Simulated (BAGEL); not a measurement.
**triplet C4H6: levels of theory compared**

Aim: a comparison of 3 runs (UHF/STO-3G, UHF/3-21G, ROHF/6-31G*) of triplet C4H6. 

The calculation is run with BAGEL 1.2.2.

2 further runs of the same task are left out: 2 set aside as unsound or not needed.

**What is known from experiment.**

Free 1,3-butadiene, $\mathrm{C_4H_6}$: reference values for the gas

Q: How long is the central C–C bond?
A: A compiled value for the s-trans conformer is $1.467$ Å [4]. Another compilation gives $1.47$ Å for this $sp^2$–$sp^2$ single bond [3], the same within rounding.

Q: What is the enthalpy of formation?
A: For the ideal gas at $298$ K, one reference work gives $108.8$ kJ/mol [1]. Another gives $112$ kJ/mol for the gas [2], an older figure that lies slightly above newer compilations. A calculation that goes through atomisation must first lower the static atomisation energy by the molecule's zero-point energy, roughly $2.3$ eV.

Q: How much heat does combustion release?
A: The compiled reaction enthalpy is $-2541.5$ kJ/mol for the gas burning to carbon dioxide and liquid water [7]. If the water is instead computed as vapour, the result is less negative by roughly $44$ kJ per mole of water, with three moles formed.

Q: What energy removes the first electron?
A: Compiled adiabatic ionisation energies from photoelectron spectroscopy are $9.06$, $9.07$ and $9.08$ eV, the first of them assigned to the $1b_g$ $\pi$ orbital [5]. They correspond to a cation relaxed to its own geometry, not to a vertical transition.

Q: Does the molecule bind an extra electron?
A: No. The compiled electron affinity is $-0.65$ eV, and the anion is unbound [6]. A bound-state calculation with very diffuse functions may therefore drift towards the neutral molecule plus a free electron.

Sources

[1] a printed reference work, on hydrocarbon photochemistry in outer planet atmospheres
[2] a printed reference work, on standard thermodynamic data of inorganic and organic substances
[3] a printed reference work, on stability and bond lengths of conjugated dienes
[4] a printed reference work, on semiempirical molecular orbital calculations of molecular geometries
[5] a printed reference work, on photoelectron ionization energies of small organic molecules
[6] a printed reference work, on ionization energies and electron affinities of organic molecules
[7] a printed reference work, on combustion and vaporisation enthalpies of simple compounds

The runs below aren't set against these values.

## (1) The system as given

C4H6: 10 atoms, total charge 0, spin state triplet. SMILES of the parent species: `C=CC=C`. The shape is that of a PBE0-D4/def2-TZVP optimisation. That shape belongs to the parent species and isn't relaxed for this state.

Bond lengths: C1–C2 1.332 Å, C2–C3 1.449 Å, C3–C4 1.332 Å, C1–H5 1.085 Å, C1–H6 1.083 Å, C2–H7 1.088 Å, C3–H8 1.088 Å, C4–H9 1.085 Å, C4–H10 1.083 Å. Some angles: C1–C2–C3 124.1°, C2–C3–C4 124.1°, C1–C2–H7 119.5°, C3–C2–H7 116.4°, C2–C1–H5 121.2°, C2–C1–H6 121.7°, C2–C3–H8 116.4°, C4–C3–H8 119.5°, C3–C4–H9 121.2°, C3–C4–H10 121.7°.

## (2) A single-point energy at UHF/STO-3G (density fitting with qzvpp-jkfit) (run 1)

The input, input.json:

```json
{ "bagel" : [

{
  "title" : "molecule",
  "basis" : "sto-3g",
  "df_basis" : "qzvpp-jkfit",
  "angstrom" : "true",
  "geometry" : [
    { "atom" : "C", "xyz" : [      -1.238700,       0.817200,      -1.071400 ] },
    { "atom" : "C", "xyz" : [      -0.552400,       0.453400,       0.010700 ] },
    { "atom" : "C", "xyz" : [       0.569100,      -0.463500,      -0.010200 ] },
    { "atom" : "C", "xyz" : [       1.255300,      -0.827500,       1.072000 ] },
    { "atom" : "H", "xyz" : [      -0.984700,       0.433100,      -2.054200 ] },
    { "atom" : "H", "xyz" : [      -2.072000,       1.506400,      -1.011400 ] },
    { "atom" : "H", "xyz" : [      -0.830800,       0.855200,       0.982800 ] },
    { "atom" : "H", "xyz" : [       0.847600,      -0.865200,      -0.982300 ] },
    { "atom" : "H", "xyz" : [       1.001000,      -0.443600,       2.054900 ] },
    { "atom" : "H", "xyz" : [       2.088600,      -1.516600,       1.012000 ] }
  ]
},

{
  "title" : "uhf",
  "nopen" : 2
},

{
  "title" : "print",
  "file" : "orbitals.molden",
  "orbitals" : "true"
}

]}
```

Started as:

```console
$ BAGEL_NUM_THREADS=1 BAGEL input.json > input.out
```

What it wrote:

```text
* using 1 threads per process

  ===============================================================
  ===============================================================

  *** Geometry ***

  { "atom" : "C", "xyz" : [     -2.340804,      1.544284,     -2.024653 ] },
  { "atom" : "C", "xyz" : [     -1.043885,      0.856802,      0.020220 ] },
  { "atom" : "C", "xyz" : [      1.075443,     -0.875888,     -0.019275 ] },
[... 6 lines of this table left out ...]
  { "atom" : "H", "xyz" : [      3.946882,     -2.865959,      1.912403 ] },

  Number of auxiliary basis functions:      408

  Since a DF basis is specified, we compute 2- and 3-index integrals:
    o Being stored without compression. Storage requirement is 0.002 GB

  Number of basis functions:       26
  Number of electrons      :       30

    * METHOD: MOLECULE                             0.10

  *** Open-shell HF ***

  === Nuclear Repulsion ===
   104.1410050286

      * DIIS with orbital gradients will be used.

  === UHF iteration (sto-3g) ===
      0       -152.85633882          0.01744912           0.02
      1       -152.89462608          0.00645583           0.02
      2       -152.90252117          0.00323621           0.02
[... 13 lines of this table left out ...]
     16       -152.90630529          0.00000000           0.02
    * SCF iteration converged.

    * S^2 (UHF) is 2.0183

    * Permanent dipole moment:
           (    0.000027,     0.000006,     0.000003) a.u.

    * METHOD: UHF                                  0.32

    * METHOD: PRINT                                0.00

  ===============================================================
```

Run time: 0.58 s. Hardware: 1 thread of Arm Neoverse V2, shared host.

## (3) The energy at UHF/3-21G (density fitting with qzvpp-jkfit) (run 2)

The input, calc.json:

```json
{ "bagel" : [

{
  "title" : "molecule",
  "basis" : "3-21g",
  "df_basis" : "qzvpp-jkfit",
  "angstrom" : "true",
  "geometry" : [
    { "atom" : "C", "xyz" : [   -1.238700,    0.817200,   -1.071400 ] },
    { "atom" : "C", "xyz" : [   -0.552400,    0.453400,    0.010700 ] },
    { "atom" : "C", "xyz" : [    0.569100,   -0.463500,   -0.010200 ] },
    { "atom" : "C", "xyz" : [    1.255300,   -0.827500,    1.072000 ] },
    { "atom" : "H", "xyz" : [   -0.984700,    0.433100,   -2.054200 ] },
    { "atom" : "H", "xyz" : [   -2.072000,    1.506400,   -1.011400 ] },
    { "atom" : "H", "xyz" : [   -0.830800,    0.855200,    0.982800 ] },
    { "atom" : "H", "xyz" : [    0.847600,   -0.865200,   -0.982300 ] },
    { "atom" : "H", "xyz" : [    1.001000,   -0.443600,    2.054900 ] },
    { "atom" : "H", "xyz" : [    2.088600,   -1.516600,    1.012000 ] }
  ]
},
{ "title" : "uhf", "nopen" : 2 },
{ "title" : "print", "file" : "orbitals.molden", "orbitals" : "true" }

]}
```

Started as:

```console
$ BAGEL_NUM_THREADS=1 BAGEL calc.json > calc.out
```

What it wrote:

```text
* using 1 threads per process

  ===============================================================
  ===============================================================

  *** Geometry ***

  { "atom" : "C", "xyz" : [     -2.340804,      1.544284,     -2.024653 ] },
  { "atom" : "C", "xyz" : [     -1.043885,      0.856802,      0.020220 ] },
  { "atom" : "C", "xyz" : [      1.075443,     -0.875888,     -0.019275 ] },
[... 6 lines of this table left out ...]
  { "atom" : "H", "xyz" : [      3.946882,     -2.865959,      1.912403 ] },

  Number of auxiliary basis functions:      408

  Since a DF basis is specified, we compute 2- and 3-index integrals:
    o Being stored without compression. Storage requirement is 0.008 GB

  Number of basis functions:       48
  Number of electrons      :       30

    * METHOD: MOLECULE                             0.10

  *** Open-shell HF ***

  === Nuclear Repulsion ===
   104.1410050286

      * DIIS with orbital gradients will be used.

  === UHF iteration (3-21g) ===
      0       -153.86730337          0.03514546           0.04
      1       -153.94064087          0.00839070           0.04
      2       -153.94929989          0.00323369           0.04
[... 18 lines of this table left out ...]
     21       -153.95241502          0.00000001           0.04
    * SCF iteration converged.

    * S^2 (UHF) is 2.0179

    * Permanent dipole moment:
           (    0.000067,     0.000007,     0.000037) a.u.

    * METHOD: UHF                                  0.88

    * METHOD: PRINT                                0.00

  ===============================================================
```

Run time: 1.1 s. Hardware: 1 thread of Arm Neoverse V2, shared host.

## (4) The energy at ROHF/6-31G(d) (density fitting with qzvpp-jkfit, spherical functions) (run 3)

The input, job.json:

```json
{ "bagel": [

{
  "title": "molecule",
  "basis": "6-31gs.json",
  "df_basis": "qzvpp-jkfit",
  "angstrom": "true",
  "geometry": [
    { "atom": "C", "xyz": [   -1.238700,    0.817200,   -1.071400 ] },
    { "atom": "C", "xyz": [   -0.552400,    0.453400,    0.010700 ] },
    { "atom": "C", "xyz": [    0.569100,   -0.463500,   -0.010200 ] },
    { "atom": "C", "xyz": [    1.255300,   -0.827500,    1.072000 ] },
    { "atom": "H", "xyz": [   -0.984700,    0.433100,   -2.054200 ] },
    { "atom": "H", "xyz": [   -2.072000,    1.506400,   -1.011400 ] },
    { "atom": "H", "xyz": [   -0.830800,    0.855200,    0.982800 ] },
    { "atom": "H", "xyz": [    0.847600,   -0.865200,   -0.982300 ] },
    { "atom": "H", "xyz": [    1.001000,   -0.443600,    2.054900 ] },
    { "atom": "H", "xyz": [    2.088600,   -1.516600,    1.012000 ] }
  ]
},
{ "title": "rohf", "nopen": 2 },
{ "title": "print", "file": "orbitals.molden", "orbitals": "true" }

]}
```

The basis set 6-31G* is read from a file made from the Basis Set Exchange's data (not shown).

Started as:

```console
$ BAGEL_NUM_THREADS=1 BAGEL job.json > job.out
```

What it wrote:

```text
* using 1 threads per process

  ===============================================================
  ===============================================================

  *** Geometry ***

  { "atom" : "C", "xyz" : [     -2.340804,      1.544284,     -2.024653 ] },
  { "atom" : "C", "xyz" : [     -1.043885,      0.856802,      0.020220 ] },
  { "atom" : "C", "xyz" : [      1.075443,     -0.875888,     -0.019275 ] },
[... 6 lines of this table left out ...]
  { "atom" : "H", "xyz" : [      3.946882,     -2.865959,      1.912403 ] },

  Number of auxiliary basis functions:      408

  Since a DF basis is specified, we compute 2- and 3-index integrals:
    o Being stored without compression. Storage requirement is 0.015 GB

  Number of basis functions:       68
  Number of electrons      :       30

    * METHOD: MOLECULE                             0.13

  *** Open-shell HF ***

  === Nuclear Repulsion ===
   104.1410050286

      * DIIS with orbital gradients will be used.

  === ROHF iteration (6-31gs.json) ===
      0       -154.70004486          0.03105845           0.06
      1       -154.79225798          0.00908037           0.06
      2       -154.80258547          0.00328506           0.06
[... 12 lines of this table left out ...]
     15       -154.80561013          0.00000001           0.06
    * SCF iteration converged.

    * S^2 (ROHF) is 2.0000

    * Permanent dipole moment:
           (   -0.000016,     0.000063,     0.000003) a.u.

    * METHOD: ROHF                                 0.97

    * METHOD: PRINT                                0.01

  ===============================================================
```

Wall time 1.3 s (1 thread of Arm Neoverse V2, shared host).

## (5) The series

| run | level | energy (Eh) | dipole moment (D) | ⟨S²⟩ | wall time |
| --- | --- | --- | --- | --- | --- |
| 1 | UHF/STO-3G (density fitting with qzvpp-jkfit) | -152.906305 | 0.00 | 2.018 | 0.58 s |
| 2 | UHF/3-21G (density fitting with qzvpp-jkfit) | -153.952415 | 0.00 | 2.018 | 1.1 s |
| 3 | ROHF/6-31G* (density fitting with qzvpp-jkfit, spherical functions) | -154.805610 | 0.00 | 2.000 | 1.3 s |

## (6) Outcome

```
            quantity          value
 run 3: total energy  -154.80561 Eh
run 3: dipole moment         0.00 D
         run 3: ⟨S²⟩          2.000
```

**Reading.** In run 1 the basis is minimal, so the values are rough. All runs together took 3 s, the longest 1.3 s.
